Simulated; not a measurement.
# Tc (hcp): from the first guess to the electronic structure

What volume does Tc (hcp) take, and is it a metal or an insulator at this level? The pressure is brought towards zero step by step, and the electronic structure follows. The run doesn't test whether this is the element's stable form.

Computed with an electronic-structure code (DFT HSE06, scalar-relativistic, plane waves, PAW (the target; the first runs use scalar-relativistic PBE), unless a step's input says otherwise).

**What was measured.**

A printed reference work, data compilation reports, for a bulk crystal of Tc: lattice constant a 2.74 Å.

The results are compared with them further down.

## 1. The structure to begin with

Symmetry: P6_3/mmc, No. 194, hexagonal system. Conventional cell: a = 2.740 Å, b = 2.740 Å, c = 4.395 Å, α = 90.00°, β = 90.00°, γ = 120.00°. Around Tc (site symmetry -6m2) lie 12 Tc at 2.71 to 2.74 Å.

Coordinates:

```
Tc
1.0
     2.74000    0.00000    0.00000
    -1.37000    2.37291    0.00000
     0.00000    0.00000    4.39496
Tc
2
Direct
  0.33333 0.66667 0.75000
  0.66667 0.33333 0.25000
```

## 2. Relaxing cell and atoms (PBE, 8×8×4 mesh)

input.yaml reads:

```yaml
crystal:
  lattice:
    - [2.74, 0.0, 0.0]
    - [-1.37, 2.3729096064, 0.0]
    - [0.0, 0.0, 4.39496]
  atoms:
    - { symbol: Tc, position: [0.3333333333, 0.6666666667, 0.75] }
    - { symbol: Tc, position: [0.6666666667, 0.3333333333, 0.25] }
basis:
  ecutwfc: 600
  ecutrho_ratio: 5
kpoints:
  mp_grid: { grid: [8, 8, 4] }
hamiltonian:
  xc: pbe
scf:
  occupations: { method: gaussian, width: 0.05 }
output:
  forces: true
  stress: true
  eigenvalues: true
relax:
  f_tol: 0.03
  max_steps: 60
  cell: { stress_tol: 0.3 }
```

The program printed:

```text
Warning: RAYON_NUM_THREADS=4 ignored (pool sized by the plan → 4); use --threads N
Engine: dft, aarch64-unknown-linux-gnu
Pseudopotentials: kind: paw
Pseudopotential: Tc, paw, valence charge 15, recommended cutoff 500 eV (normal), Tc.paw
Functional definition: PBE
  parameter kappa = 0.804
  parameter beta = 0.06672455060314922
  exchange = pbe_x(kappa = kappa, mu = beta*pi^2/3)
  correlation = pbe_c(beta = beta)
Crystal: 2 atoms, lattice volume = 28.575 Å³
Basis set: ecut = 600 eV, 965 PW (Γ), exchange–correlation on 50×50×80 points (8 copies of the dense FFT grid, shifted against one another)
Bands: 19, of which v1, the nominal top of the filled ones, is band 15 counted from 1 (14 counted from 0)
Symmetry: 24 space group operations
Space group: P63/mmc (ITA 194), of the structure as read, at distance tolerance 3.1e-5 Å
k-points: 30 of 256
Non-local potential: Tc, projectors of the file, l = 0: 3, l = 1: 3, l = 2: 2, l = 3: 2
PAW form: soft (Blöchl's): semilocal exchange-correlation on the pseudo side does not see the compensation charge
PAW one-centre angular grid: Tc, 590 points (default); XC on 64 Gauss nodes
Initial density: superposition of atomic densities (chi_scale 0.1, normalization cell)
Initial wavefunctions: pseudopotential atomic-orbital guess
Functional: x = pbe(κ = 0.804, μ = 0.2195149727645171), c = pbe(β = 0.06672455060314922)
SCF iter   1: F=—  HF=-10796.379215 eV  |F-HF|=—  |Δ(HF+E_count)|=         —  Δρ=5.34e-2  dr2=7.87e-1  ethr=3.10e-3  ⟨swp⟩=5.1  Hψ=2315  notcnv=0
preconditioner: auto → none  [insulator: Δε(μ)=0.084 eV  Ē_g=5.256 eV  σ=0.050 eV  W_gap=0.74  n_scr=8 (ndim 8)  ℏωp=26.0 eV  f_vac=0.000  D(μ)=2.09/eV (n_scr^D=22)  ε∞_Penn≈25.5]
SCF iter   2: F=—  HF=-10796.105060 eV  |F-HF|=—  |Δ(HF+E_count)|=   2.74e-1  Δρ=1.10e-2  dr2=1.73e-2  ethr=2.62e-3  ⟨swp⟩=2.6  Hψ=1270  notcnv=0  defer=4
SCF iter   3: F=—  HF=-10796.103188 eV  |F-HF|=—  |Δ(HF+E_count)|=   1.87e-3  Δρ=4.41e-3  dr2=1.92e-3  ethr=5.76e-5  ⟨swp⟩=2.3  Hψ=771  notcnv=0  defer=4
SCF iter   4: F=—  HF=-10796.103259 eV  |F-HF|=—  |Δ(HF+E_count)|=   7.15e-5  Δρ=2.47e-4  dr2=6.86e-6  ethr=6.39e-6  ⟨swp⟩=1.0  Hψ=566  notcnv=0  defer=4
SCF iter   5: F=—  HF=-10796.103267 eV  |F-HF|=—  |Δ(HF+E_count)|=   7.47e-6  Δρ=5.34e-5  dr2=4.42e-7  ethr=2.29e-8  ⟨swp⟩=2.5  Hψ=1005  notcnv=0  defer=4
SCF iter   6: F=-10796.103267 eV  HF=-10796.103267 eV  |F-HF|=1.12e-9  |Δ(HF+E_count)|=   1.48e-7  Δρ=9.91e-6  dr2=6.48e-9  ethr=3.33e-10  ⟨swp⟩=5.1  Hψ=2176  notcnv=0
SCF 1 converged in 6 iterations: F = -10796.103267 eV  dr2 = 6.48e-9
relax step   1: F+E_penalty+E_count = -10796.10326663 eV  Δ(F+E_penalty+E_count) = +0.000e0 eV  max|allowed force component| = 4.973e-17 eV/Å  Δτ_max = 0.0000 Å  P = +2.323 GPa  Ω = 28.575 Å³  (6 SCF iters, dr2 threshold 1.00e-7 eV, accepted)
Crystal: 2 atoms, lattice volume = 29.123 Å³
Basis set: ecut = 600 eV, 977 PW (Γ), exchange–correlation on 50×50×80 points (8 copies of the dense FFT grid, shifted against one another)
Initial density: handed on by an earlier stage of this run
Initial wavefunctions: those handed on with the density
iter 1 solved again at ethr=2.03e-6 eV; its pass at ethr=3.10e-3 eV (dr2=6.08e-4 eV) is discarded
SCF iter   1: F=—  HF=-10796.101657 eV  |F-HF|=—  |Δ(HF+E_count)|=         —  Δρ=1.64e-3  dr2=6.56e-4  ethr=2.03e-6  ⟨swp⟩=2.0  Hψ=3459  notcnv=0
preconditioner: auto → none  [insulator: Δε(μ)=0.058 eV  Ē_g=4.929 eV  σ=0.050 eV  W_gap=0.57  n_scr=8 (ndim 8)  ℏωp=25.7 eV  f_vac=0.000  D(μ)=1.16/eV (n_scr^D=8)  ε∞_Penn≈28.3]
SCF iter   2: F=—  HF=-10796.101447 eV  |F-HF|=—  |Δ(HF+E_count)|=   2.09e-4  Δρ=5.22e-4  dr2=2.98e-5  ethr=2.03e-6  ⟨swp⟩=2.7  Hψ=972  notcnv=0
SCF iter   3: F=—  HF=-10796.101449 eV  |F-HF|=—  |Δ(HF+E_count)|=   1.42e-6  Δρ=1.86e-4  dr2=3.39e-6  ethr=9.94e-8  ⟨swp⟩=1.0  Hψ=570  notcnv=0
iter 4 did not close the SCF: its close was put off for the readings that it lacked (scf_convergence_deferred on its scf_iter line)
SCF iter   4: F=-10796.101448 eV  HF=-10796.101448 eV  |F-HF|=9.80e-9  |Δ(HF+E_count)|=   1.31e-8  Δρ=1.50e-5  dr2=2.43e-8  ethr=1.13e-8  ⟨swp⟩=1.0  Hψ=570  notcnv=0
iter 5 did not close the SCF: its close was put off for the readings that it lacked (scf_convergence_deferred on its scf_iter line)
SCF iter   5: F=-10796.101448 eV  HF=-10796.101448 eV  |F-HF|=8.73e-11  |Δ(HF+E_count)|=   3.29e-9  Δρ=3.49e-6  dr2=1.07e-9  ethr=8.10e-11  ⟨swp⟩=2.6  Hψ=992  notcnv=0
SCF iter   6: F=-10796.101448 eV  HF=-10796.101448 eV  |F-HF|=3.64e-12  |Δ(HF+E_count)|=  1.38e-10  Δρ=2.71e-7  dr2=9.29e-12  ethr=3.58e-12  ⟨swp⟩=1.2  Hψ=1650  notcnv=0
SCF 2 converged in 6 iterations: F = -10796.101448 eV  dr2 = 9.29e-12
relax step   2: F+E_penalty+E_count = -10796.10144849 eV  Δ(F+E_penalty+E_count) = +1.818e-3 eV  max|allowed force component| = 9.252e-18 eV/Å  Δτ_max = 0.0000 Å  P = -3.323 GPa  Ω = 29.123 Å³  energy of the carried Pulay correction = -5.505e-5 eV  (6 SCF iters, dr2 threshold 2.00e-7 eV, rejected (line search))
Crystal: 2 atoms, lattice volume = 28.801 Å³
iter 1 solved again at ethr=6.04e-7 eV; its pass at ethr=3.10e-3 eV (dr2=1.81e-4 eV) is discarded
SCF iter   1: F=—  HF=-10796.105347 eV  |F-HF|=—  |Δ(HF+E_count)|=         —  Δρ=8.55e-4  dr2=1.79e-4  ethr=6.04e-7  ⟨swp⟩=2.1  Hψ=3401  notcnv=0
preconditioner: auto → none  [metal: Δε(μ)=0.048 eV  Ē_g=5.008 eV  σ=0.050 eV  W_gap=0.50  n_scr=8 (ndim 8)  ℏωp=25.9 eV  f_vac=0.000  D(μ)=1.06/eV (n_scr^D=2)]
SCF iter   2: F=—  HF=-10796.105287 eV  |F-HF|=—  |Δ(HF+E_count)|=   5.98e-5  Δρ=2.68e-4  dr2=8.63e-6  ethr=5.97e-7  ⟨swp⟩=2.7  Hψ=958  notcnv=0
SCF iter   3: F=—  HF=-10796.105285 eV  |F-HF|=—  |Δ(HF+E_count)|=   1.89e-6  Δρ=9.12e-5  dr2=8.14e-7  ethr=2.88e-8  ⟨swp⟩=1.0  Hψ=570  notcnv=0
SCF iter   4: F=—  HF=-10796.105289 eV  |F-HF|=—  |Δ(HF+E_count)|=   3.42e-6  Δρ=7.36e-6  dr2=6.32e-9  ethr=2.71e-9  ⟨swp⟩=1.1  Hψ=585  notcnv=0
iter 5 did not close the SCF: its close was put off for the readings that it lacked (scf_convergence_deferred on its scf_iter line)
SCF iter   5: F=-10796.105289 eV  HF=-10796.105289 eV  |F-HF|=1.46e-11  |Δ(HF+E_count)|=  2.13e-10  Δρ=1.67e-6  dr2=2.42e-10  ethr=2.11e-11  ⟨swp⟩=2.5  Hψ=972  notcnv=0
SCF iter   6: F=-10796.105289 eV  HF=-10796.105289 eV  |F-HF|=1.82e-12  |Δ(HF+E_count)|=  3.64e-11  Δρ=1.47e-7  dr2=2.04e-12  ethr=1.00e-12  ⟨swp⟩=1.8  Hψ=1787  notcnv=0
SCF 3 converged in 6 iterations: F = -10796.105289 eV  dr2 = 2.04e-12
relax step   3: F+E_penalty+E_count = -10796.10528889 eV  Δ(F+E_penalty+E_count) = -2.022e-3 eV  max|allowed force component| = 9.252e-17 eV/Å  Δτ_max = 0.0000 Å  P = -0.091 GPa  Ω = 28.801 Å³  energy of the carried Pulay correction = -2.274e-5 eV  (6 SCF iters, accepted)
Initial wavefunctions: pseudopotential atomic-orbital guess (no wavefunctions were taken with the density)
iter 1 solved again at ethr=4.28e-9 eV; its pass at ethr=3.10e-3 eV (dr2=1.28e-6 eV) is discarded
SCF iter   1: F=—  HF=-10796.105316 eV  |F-HF|=—  |Δ(HF+E_count)|=         —  Δρ=1.20e-5  dr2=2.72e-9  ethr=4.28e-9  ⟨swp⟩=4.1  Hψ=4270  notcnv=0
preconditioner: auto → none  [insulator: Δε(μ)=0.048 eV  Ē_g=5.006 eV  σ=0.050 eV  W_gap=0.50  n_scr=8 (ndim 8)  ℏωp=25.9 eV  f_vac=0.000  D(μ)=1.09/eV (n_scr^D=2)  ε∞_Penn≈27.7]
iter 2 did not close the SCF: its close was put off for the readings that it lacked (scf_convergence_deferred on its scf_iter line)
SCF iter   2: F=-10796.105316 eV  HF=-10796.105316 eV  |F-HF|=2.53e-9  |Δ(HF+E_count)|=   2.89e-8  Δρ=5.92e-6  dr2=6.28e-10  ethr=9.07e-12  ⟨swp⟩=2.4  Hψ=931  notcnv=0
iter 3 did not close the SCF: its close was put off for the readings that it lacked (scf_convergence_deferred on its scf_iter line)
SCF iter   3: F=-10796.105316 eV  HF=-10796.105316 eV  |F-HF|=2.00e-11  |Δ(HF+E_count)|=   2.62e-9  Δρ=5.15e-7  dr2=4.35e-11  ethr=2.09e-12  ⟨swp⟩=2.9  Hψ=1002  notcnv=0
iter 4 did not close the SCF: its close was put off for the readings that it lacked (scf_convergence_deferred on its scf_iter line)
SCF iter   4: F=-10796.105316 eV  HF=-10796.105316 eV  |F-HF|=1.82e-12  |Δ(HF+E_count)|=  1.82e-12  Δρ=1.32e-7  dr2=1.57e-12  ethr=1.00e-12  ⟨swp⟩=1.0  Hψ=570  notcnv=0
iter 5 did not close the SCF: its close was put off for the readings that it lacked (scf_convergence_deferred on its scf_iter line)
SCF iter   5: F=-10796.105316 eV  HF=-10796.105316 eV  |F-HF|=1.82e-12  |Δ(HF+E_count)|=    0.00e0  Δρ=2.21e-8  dr2=7.95e-14  ethr=1.00e-12  ⟨swp⟩=1.0  Hψ=570  notcnv=0
SCF iter   6: F=-10796.105316 eV  HF=-10796.105316 eV  |F-HF|=0.00e0  |Δ(HF+E_count)|=  1.82e-12  Δρ=6.76e-9  dr2=1.09e-14  ethr=1.00e-12  ⟨swp⟩=1.0  Hψ=1260  notcnv=0
SCF 4 converged in 6 iterations: F = -10796.105316 eV  dr2 = 1.09e-14
relax step   4: F+E_penalty+E_count = -10796.10531554 eV  Δ(F+E_penalty+E_count) = -2.664e-5 eV  max|allowed force component| = 8.905e-17 eV/Å  Δτ_max = 0.0000 Å  P = -0.090 GPa  Ω = 28.801 Å³  stress off target by 1.55e-1 GPa  SCF on the basis re-selected at this cell (its energy is not comparable with the rows above)  (6 SCF iters)
basis re-selected at this cell: Δ(F+E_penalty+E_count) = -2.664e-5 eV, ΔP = +0.001 GPa vs the last step (what re-selecting the basis moved, of the pressure what is left beyond the Pulay correction that the steps carried, after the strain that the cell walked since its last selection, with what the two solves' SCF thresholds leave and, on support functions, any second-order correction that the steps lacked; it is no measure of the basis error at this ecutwfc). This SCF's stress stands 1.55e-1 GPa from its target on what of the cell is left free (relax.cell.stress_tol is 3.00e-1 GPa) and its largest allowed force component is 8.90e-17 eV/Å (relax.f_tol is 3.00e-2 eV/Å): within both
SCF converged after 6 iterations
Free energy (F): -10796.105316 eV
Harris-Foulkes:  -10796.105316 eV  (|F-HF|=0.00e0)
Internal energy: -10796.103955 eV  (E = F + TS)
E sigma→0 (E₀):  -10796.104636 eV
Entropy (-TS):   -0.001360 eV (-0.680 meV/atom)
Fermi energy:    22.237724 eV
--- Per-component energies (eV) ---
  E_band       = -100.837335
  E_kinetic    = 1247.726504
  E_local      = -2378.753749  (includes V_loc(G=0)·N_el)
  E_nonlocal   = 572.052369
  E_hartree    = 644.466498
  E_xc         = -479.177336
  E_vxc        = -590.178594  (∫ρ·V_xc dr)
  E_paw        = -6556.520460  (= ΣΔE_a)
  E_vpaw       = -240.616853  (= ΣTr[D̂ρ^β])
  E_aug_tail   = -0.000005  (compensation charges beyond the density's cutoff)
  E_ewald      = -3845.897778
  E_smearing   = -0.001360  (= −TS)
  E_closure    = 0.000000  (closes the sum)
  Σ components = -10796.105316   (vs F -10796.105316, Δ=0.00e0)
--- Forces (eV/Å), atoms counted from 1 ---
  atom   1  Tc    -0.00000000    -0.00000000     0.00000000
  atom   2  Tc     0.00000000     0.00000000    -0.00000000
  max |Σ_I F_I| component: 1.39e-17 eV/Å
--- Stress (GPa, compression-positive) ---
       -0.057999       0.000000       0.000000
        0.000000      -0.057999       0.000000
        0.000000       0.000000      -0.154534
  P = ⅓ Tr σ = -0.0902 GPa (-0.902 kbar)
--- Band table (eV; the first three rows and the last of 30) ---
  k-point 0: bands = ["-44.5629", "-44.3240", "-17.1714", "-16.0977", "-16.0977", "-15.9103", "-15.9103", "-15.8498", "14.9204", "16.8186", "20.6672", "20.6672", "20.7937", "21.3900", "21.3900", "22.0617", "22.0617", "23.9097", "24.7330"]
  k-point 1: bands = ["-44.5285", "-44.3596", "-16.9871", "-16.0705", "-16.0705", "-16.0535", "-15.9380", "-15.9380", "15.5754", "16.9964", "20.4504", "20.4504", "20.4716", "21.0337", "21.0337", "22.2635", "22.8346", "22.8346", "24.7105"]
  k-point 2: bands = ["-44.4447", "-44.4447", "-16.5298", "-16.5298", "-16.0045", "-16.0045", "-16.0045", "-16.0045", "16.8458", "16.8458", "20.3701", "20.3701", "20.5281", "20.5281", "20.5281", "20.5281", "24.0682", "24.0682", "24.0682"]
  k-point 29: bands = ["-44.2965", "-44.2965", "-16.9507", "-16.9507", "-16.5662", "-16.5662", "-16.0931", "-16.0931", "18.0570", "18.0570", "19.1669", "19.1669", "20.4587", "20.4587", "22.3138", "22.3138", "24.8951", "24.8951", "30.4295"]
--- Relaxed structure (3 steps of the walk, 2 accepted, 1 SCFs on fresh bases) ---
  F+E_penalty+E_count = -10796.10531554 eV   max|allowed force component| = 8.905e-17 eV/Å   (the final SCF, on the basis selected at the relaxed cell)
  cell:  # Å, volume = 28.8008 Å³
    - [2.751280968560559, -2.30144653567813e-34, 2.30144653567813e-34]
    - [-1.3756404842802794, 2.3826792117220994, 1.6552937009638374e-19]
    - [3.6915202432038887e-34, 3.065835118376894e-19, 4.393434079133396]
  atoms:
    - { symbol: Tc, position: [0.33333333333333326, 0.6666666666666665, 0.7499999999999999] }
    - { symbol: Tc, position: [0.6666666666666666, 0.33333333333333326, 0.25] }
```

Run time: 1.5 s. Hardware: 4 threads of an Arm CPU, shared host; peak memory 0.33 GiB.

How the relaxation went:

```tsv
step	energy from step 1 (meV/atom)	largest force component (eV/Å)	pressure (GPa)	volume (Å³/atom)
1	0.0	0.000	2.32	14.288
2	0.9	0.000	-3.32	14.562
3	-1.0	0.000	-0.09	14.400
4	-1.0	0.000	-0.09	14.400
```

Step 1 is the start. Step 2 was tried and not accepted. Step 4 repeats the geometry before it on a plane-wave basis chosen anew for the final cell, which leaves the energy as it was. The run keeps the 24 symmetry operations that it found, so it can't reach a distortion that breaks them.

Read off: volume 14.400 Å³/atom, pressure -0.09 GPa, no gap.

## 3. First run at HSE06

input.yaml reads:

```yaml
crystal:
  lattice:
    - [2.7512809686, 0.0, 0.0]
    - [-1.3756404843, 2.3826792117, 0.0]
    - [0.0, 0.0, 4.3934340791]
  atoms:
    - { symbol: Tc, position: [0.3333333333, 0.6666666667, 0.75] }
    - { symbol: Tc, position: [0.6666666667, 0.3333333333, 0.25] }
basis:
  ecutwfc: 600
  ecutrho_ratio: 5
kpoints:
  mp_grid: { grid: [8, 8, 6] }
hamiltonian:
  xc: hse06
scf:
  occupations: { method: gaussian, width: 0.05 }
output:
  forces: true
  stress: true
  eigenvalues: true
```

The program printed, cut to the lines that bear on the results:

```text
Warning: output.stress: scf.convergence.dr2_threshold = 1e-7 eV (the SCF's general default) is looser than the 2e-10 eV advised for a printed stress (1e-10 eV for each atom of the cell: 2). What an SCF threshold leaves in a stress goes as its square root, and in the free energy as the [...]
Warning: output.stress: scf.exx.energy_threshold = 1e-6 eV is looser than the 2e-8 eV advised for a stress under a hybrid functional (1e-8 eV for each atom of the cell: 2). Every SCF of the exchange loop can meet its threshold on dr2 while the loop round them stops early: no threshold on [...]
Warning: RAYON_NUM_THREADS=4 ignored (pool sized by the plan → 4); use --threads N
[...]
[... 1 set-up line as earlier in the session ...]
[...]
Free energy (F): -10799.206848 eV
Frozen-core exchange: fock
[...]
E sigma→0 (E₀):  -10799.206509 eV
Entropy (-TS):   -0.000677 eV (-0.338 meV/atom)
Fermi energy:    21.896740 eV
[...]
--- Forces (eV/Å), atoms counted from 1 ---
  atom   1  Tc     0.00000000    -0.00000000    -0.00000000
  atom   2  Tc     0.00000000     0.00000000     0.00000000
[...]
--- Stress (GPa, compression-positive) ---
      -11.685887      -0.000000      -0.000000
        0.000000     -11.685887       0.000000
       -0.000000       0.000000     -10.496101
  P = ⅓ Tr σ = -11.2893 GPa (-112.893 kbar)
--- Band table (eV; the first three rows and the last of 40) ---
  k-point 0: bands = ["-49.1735", "-48.8998", "-20.4426", "-19.1876", "-19.1876", "-18.9796", "-18.9796", "-18.9125", "13.6810", "15.6783", "20.1563", "20.1563", "20.2363", "20.8954", "20.8954", "21.8086", "21.8086", "23.6655", "24.9672"]
[...]
```

Run time: 25 s. Hardware: 4 threads of an Arm CPU, shared host; peak memory 2.4 GiB.

In short: volume 14.400 Å³/atom, pressure -11.29 GPa, a metal on this mesh.

(Continued in part 2 of 3.)
